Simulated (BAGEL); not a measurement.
**AlCl3 (aluminium trichloride (monomer)) at RI-MP2/def2-SVPD (density fitting with qzvpp-jkfit)**

Aim: the energy change on altering one bond length of AlCl3 (aluminium trichloride (monomer)) at RI-MP2/def2-SVPD (density fitting with qzvpp-jkfit), from 2 runs. 

The calculation is run with BAGEL 1.2.2.

**Experimental background.**

The AlCl₃ monomer is a planar molecule of D₃h symmetry, in which three equivalent polar Al–Cl bonds surround an aluminium atom that is short of an electron pair and therefore readily forms the chlorine-bridged dimer Al₂Cl₆.

For the length of these bonds, one reference work gives 2.063 Å from gas electron diffraction [5] and another gives 206.8 pm (2.068 Å) [4], a difference of 0.005 Å. The electron-diffraction distance is averaged over thermal vibration and so exceeds the equilibrium distance of a static calculation, by roughly 0.01 Å.

The valence orbitals appear in the gas-phase photoelectron spectrum, for which a reference work lists six bands. The first four, at 12.01, 12.47, 12.73 and 13.33 eV, are assigned to chlorine π orbitals, and the last two, at 14.04 and 15.97 eV, to σ-bonding orbitals [3]. This count matches the symmetry: in D₃h the six chlorine π orbitals form four levels, two of them doubly degenerate, and the three σ-bonding orbitals form two levels, one of them doubly degenerate. The π bands span 1.32 eV, and the two σ bands lie 1.93 eV apart.

The enthalpy of formation of the gaseous monomer from the elements is given in compilations as −584.50 kJ/mol [1] and −583.2 kJ/mol [2], which differ by 1.3 kJ/mol. Both refer to one mole of AlCl₃ units as separate molecules, so the energy released on dimerisation is not included.

Sources

[1] a printed reference work, on thermochemical data of aluminium and boron compounds
[2] a printed reference work, on standard thermodynamic data of inorganic compounds
[3] a printed reference work, on photoelectron spectra of gaseous metal halides and oxides
[4] a printed reference work, on bond lengths and angles of period 3 molecules
[5] a printed reference work, on gas-phase structures of small inorganic molecules

The runs below aren't set against these values.

## (1) The system as given

AlCl3 has 4 atoms, charge 0, and is taken as a singlet. SMILES: `[Cl][Al]([Cl])[Cl]`. Geometry: a GFN2-xTB relaxation, a rough one for these elements and not checked as a minimum.

Bond lengths: Al1–Cl2 2.030 Å, Al1–Cl3 2.030 Å, Al1–Cl4 2.030 Å. Angles: Cl2–Al1–Cl3 120.0°, Cl2–Al1–Cl4 120.0°, Cl3–Al1–Cl4 120.0°.

## (2) The energy at RI-MP2/def2-SVPD (density fitting with qzvpp-jkfit)

mp2.json reads:

```json
{ "bagel" : [

{
  "title" : "molecule",
  "basis" : "def2-svpd.json",
  "df_basis" : "qzvpp-jkfit",
  "angstrom" : true,
  "geometry" : [
    { "atom" : "Al", "xyz" : [   -0.000090,   -0.000130,    0.000260 ] },
    { "atom" : "Cl", "xyz" : [    2.029580,   -0.026890,    0.012730 ] },
    { "atom" : "Cl", "xyz" : [   -0.991250,    1.771260,   -0.016960 ] },
    { "atom" : "Cl", "xyz" : [   -1.038240,   -1.744250,    0.003970 ] }
  ]
},
{ "title" : "hf" },
{ "title" : "mp2", "ncore" : 20 }

]}
```

The basis set def2-SVPD is read from a file made from the Basis Set Exchange's data (not shown).

Launch:

```sh
$ BAGEL_NUM_THREADS=1 BAGEL mp2.json > mp2.out
```

Log:

```text
* using 1 threads per process

  ===============================================================
  ===============================================================

  *** Geometry ***

  { "atom" : "Al", "xyz" : [     -0.000170,     -0.000246,      0.000491 ] },
  { "atom" : "Cl", "xyz" : [      3.835350,     -0.050815,      0.024056 ] },
  { "atom" : "Cl", "xyz" : [     -1.873191,      3.347196,     -0.032050 ] },
  { "atom" : "Cl", "xyz" : [     -1.961989,     -3.296155,      0.007502 ] },

  Number of auxiliary basis functions:      512

  Since a DF basis is specified, we compute 2- and 3-index integrals:
    o Being stored without compression. Storage requirement is 0.045 GB

  Number of basis functions:      105
  Number of electrons      :       64

    * METHOD: MOLECULE                             0.25

  *** RHF ***

  === Nuclear Repulsion ===
   303.3405660542

      * DIIS with orbital gradients will be used.

  === RHF iteration (def2-svpd.json) ===
      0      -1620.06852725          0.00776174           0.12
      1      -1620.14038713          0.00369568           0.11
      2      -1620.15129348          0.00073014           0.11
      3      -1620.15187623          0.00014427           0.11
      4      -1620.15189940          0.00002516           0.11
      5      -1620.15190040          0.00000524           0.11
      6      -1620.15190044          0.00000115           0.11
      7      -1620.15190044          0.00000028           0.11
      8      -1620.15190044          0.00000009           0.11
      9      -1620.15190044          0.00000002           0.11
     10      -1620.15190044          0.00000000           0.11
    * SCF iteration converged.

    * Permanent dipole moment:
           (    0.000361,     0.000579,    -0.000658) a.u.

    * METHOD: HF                                   1.46

  *** RHF ***

  === Nuclear Repulsion ===
   303.3405660542

      * DIIS with orbital gradients will be used.

  === RHF iteration (def2-svpd.json) ===
      0      -1620.15190044          0.00000000           0.11
    * SCF iteration converged.

    * Permanent dipole moment:
           (    0.000361,     0.000579,    -0.000658) a.u.

  === DF-MP2 calculation ===

    * freezing 20 orbitals
    * 3-index integral transformation done
    * assembly done

      MP2 correlation energy:   -0.4857883377      0.05

      MP2 total energy:       -1620.6376887810

    * METHOD: MP2                                  0.28

  ===============================================================
```

Run time: 2.1 s. Hardware: 1 thread of Arm Neoverse V1, shared host; peak memory 0.16 GiB.

## (3) The distorted shape

input.json reads:

```json
{ "bagel" : [

{
  "title" : "molecule",
  "basis" : "def2-svpd.json",
  "df_basis" : "qzvpp-jkfit",
  "angstrom" : true,
  "geometry" : [
    { "atom" : "Al", "xyz" : [      -0.609041,       0.007899,      -0.003481 ] },
    { "atom" : "Cl", "xyz" : [       2.029580,      -0.026890,       0.012730 ] },
    { "atom" : "Cl", "xyz" : [      -1.600201,       1.779289,      -0.020701 ] },
    { "atom" : "Cl", "xyz" : [      -1.647191,      -1.736221,       0.000229 ] }
  ]
},

{ "title" : "hf" },

{ "title" : "mp2", "ncore" : 20 }

]}
```

The basis set def2-SVPD is read from a file made from the Basis Set Exchange's data (not shown).

Launch:

```sh
$ BAGEL_NUM_THREADS=1 BAGEL input.json > input.out
```

Log:

```text
* using 1 threads per process

  ===============================================================
  ===============================================================

  *** Geometry ***

  { "atom" : "Al", "xyz" : [     -1.150921,      0.014927,     -0.006578 ] },
  { "atom" : "Cl", "xyz" : [      3.835350,     -0.050815,      0.024056 ] },
  { "atom" : "Cl", "xyz" : [     -3.023942,      3.362369,     -0.039119 ] },
  { "atom" : "Cl", "xyz" : [     -3.112740,     -3.280982,      0.000433 ] },

  Number of auxiliary basis functions:      512

  Since a DF basis is specified, we compute 2- and 3-index integrals:
    o Being stored without compression. Storage requirement is 0.045 GB

  Number of basis functions:      105
  Number of electrons      :       64

    * METHOD: MOLECULE                             0.26

  *** RHF ***

  === Nuclear Repulsion ===
   278.4819340863

      * DIIS with orbital gradients will be used.

  === RHF iteration (def2-svpd.json) ===
      0      -1619.99068716          0.00940554           0.12
      1      -1620.08043168          0.00507997           0.12
      2      -1620.10249996          0.00078145           0.12
      3      -1620.10333804          0.00016309           0.12
      4      -1620.10337878          0.00004582           0.12
      5      -1620.10338360          0.00001304           0.12
      6      -1620.10338402          0.00000320           0.12
      7      -1620.10338404          0.00000094           0.12
      8      -1620.10338404          0.00000029           0.12
      9      -1620.10338404          0.00000007           0.12
     10      -1620.10338404          0.00000002           0.12
     11      -1620.10338404          0.00000001           0.12
    * SCF iteration converged.

    * Permanent dipole moment:
           (    1.215109,    -0.015501,     0.006879) a.u.

    * METHOD: HF                                   1.61

  *** RHF ***

  === Nuclear Repulsion ===
   278.4819340863

      * DIIS with orbital gradients will be used.

  === RHF iteration (def2-svpd.json) ===
      0      -1620.10338404          0.00000000           0.11
    * SCF iteration converged.

    * Permanent dipole moment:
           (    1.215108,    -0.015501,     0.006879) a.u.

  === DF-MP2 calculation ===

    * freezing 20 orbitals
    * 3-index integral transformation done
    * assembly done

      MP2 correlation energy:   -0.4886288894      0.05

      MP2 total energy:       -1620.5920129297

    * METHOD: MP2                                  0.29

  ===============================================================
```

Run time: 2.3 s. Hardware: 1 thread of Arm Neoverse V1, shared host; peak memory 0.16 GiB.

## (4) Summary of results

At RI-MP2/def2-SVPD (density fitting with qzvpp-jkfit), 20 core orbitals frozen:

```
                                                           quantity           value
                                          first shape: total energy  -1620.63769 Eh
          first shape: correlation energy (20 core orbitals frozen)      -485.8 mEh
                                      distorted shape: total energy  -1620.59201 Eh
      distorted shape: correlation energy (20 core orbitals frozen)      -488.6 mEh
energy change with the Al1–Cl2 bond stretched from 2.030 to 2.639 Å        1.243 eV
```

With the Al1–Cl2 bond stretched from 2.030 to 2.639 Å the energy rises by 1.24 eV (29 kcal/mol). The first shape isn't relaxed at this level, so the change isn't measured from a minimum.
